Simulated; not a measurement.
**Lu (hcp): from the first guess to the electronic structure**

What volume does Lu (hcp) take, and is it a metal or an insulator at this level? The pressure is brought towards zero step by step, and the electronic structure follows. The run doesn't test whether this is the element's stable form.

Method: DFT PBE, scalar-relativistic, plane waves, PAW.

## Step 1: Starting point

It takes space group P6_3/mmc (No. 194, hexagonal). Conventional cell: a = 3.510 Å, b = 3.510 Å, c = 5.563 Å, α = 90.00°, β = 90.00°, γ = 120.00°. Lu (site symmetry -6m2) has 12 Lu at 3.44 to 3.51 Å as nearest neighbours.

Structure file:

```
CELL_PARAMETERS angstrom
3.51000 0.00000 0.00000
-1.75500 3.03975 0.00000
0.00000 0.00000 5.56335
ATOMIC_POSITIONS crystal
Lu 0.33333 0.66667 0.75000
Lu 0.66667 0.33333 0.25000
```

## Step 2: Full relaxation

input.yaml reads:

```yaml
crystal:
  lattice:
    - [3.51, 0.0, 0.0]
    - [-1.755, 3.0397491673, 0.0]
    - [0.0, 0.0, 5.56335]
  atoms:
    - { symbol: Lu, position: [0.3333333333, 0.6666666667, 0.75] }
    - { symbol: Lu, position: [0.6666666667, 0.3333333333, 0.25] }
basis:
  ecutwfc: 420
  ecutrho_ratio: 4
kpoints:
  mp_grid: { grid: [14, 14, 8] }
hamiltonian:
  xc: pbe
scf:
  occupations: { method: gaussian, width: 0.05 }
output:
  forces: true
  stress: true
  eigenvalues: true
relax:
  f_tol: 0.01
  max_steps: 60
  cell: { stress_tol: 0.04 }
```

Further steps of the session: The electronic structure.

Q: Predict the outcome of this session. Wanted: space group; conventional cell; volume; pressure; gap; states at the Fermi level.

The runs gave:

```
                 quantity                                                                       value
              space group                                                          P6_3/mmc (No. 194)
        conventional cell  a = 3.505 Å, b = 3.505 Å, c = 5.462 Å, α = 90.00°, β = 90.00°, γ = 120.00°
                   volume                                                              29.057 Å³/atom
                 pressure                                                                    0.00 GPa
                      gap                                                                none (metal)
states at the Fermi level                                                         3.4 per eV per cell
```

**Reading.** From the first run shown, the volume went from 29.68 to 29.06 Å³/atom (-2.1 %) in one relaxation, where the pressure is zero within 0.01 GPa. It comes out metallic; the largest share of the states at the Fermi level is Lu 5d (94 % of the projected weight). Against the measured lattice constant a of Lu, 3.5052 Å (297 K; a printed reference work, data compilation), the calculated 3.505 Å is off by 0.0 %. The calculation is for 0 K without zero-point motion. Against the measured lattice constant c of Lu, 5.5494 Å (297 K; a printed reference work, data compilation), the calculated 5.462 Å is off by -1.6 %. Spin–orbit coupling is left out, though the cell holds Lu; it splits the 4f levels.

**Sources of the measured values.**

The values below are compiled ones from reference works and refer to bulk metal. The hcp phase is the stable form of lutetium at ambient pressure.

At 297 K the lattice constants are a = 3.5052 Å and c = 5.5494 Å [1], so the axial ratio lies below the ideal value for close-packed spheres. Thermal expansion, much stronger along c than along a, and zero-point motion make this cell larger than a static one, by roughly 0.3 % in mean length.

The density is given as 9.842 g/cm³ [3], as 9.84 g/cm³ [4], and as 9.842 g/cm³ at 20 °C [5]. These figures differ only in rounding, and they match the density implied by the cell. Because reference works often copy one another, the agreement is not independent confirmation.

The standard entropy at 298 K is 51.0 J/(mol K) [6]. The 4f shell of lutetium is full, so this entropy contains no contribution from disordered 4f moments. The standard enthalpy of sublimation to gaseous atoms is 427.6 kJ/mol [7].

The bulk modulus at room temperature is 47.6 GPa [2].

Lutetium readily dissolves hydrogen, which expands the lattice, so measured values depend on the purity of the metal. The compiled values suit a general comparison with calculation better than a fine test.

Sources

[1] a printed reference work, on crystal structure data of rare earth metals
[2] a printed reference work, on magnetic and structural properties of rare earth metals
[3] a printed reference work, on physical and magnetic constants of rare-earth metals
[4] a printed reference work, on magnetic properties of rare earth metals
[5] a printed reference work, on unit conversions and physical properties of metals
[6] a printed reference work, on thermodynamic properties of rare-earth metals
[7] a printed reference work, on standard thermodynamic properties of inorganic substances

A printed reference work, data compilation reports, for a bulk crystal of Lu at 297 K: lattice constant a 3.5052 Å; lattice constant c 5.5494 Å.

Wall times with 2 atoms in the input: PBE cell relaxation, 24 s; PBE single point, 29 s. They ran on 2 threads (processor not recorded). Each time covers all that its run computed. The program was a development build.
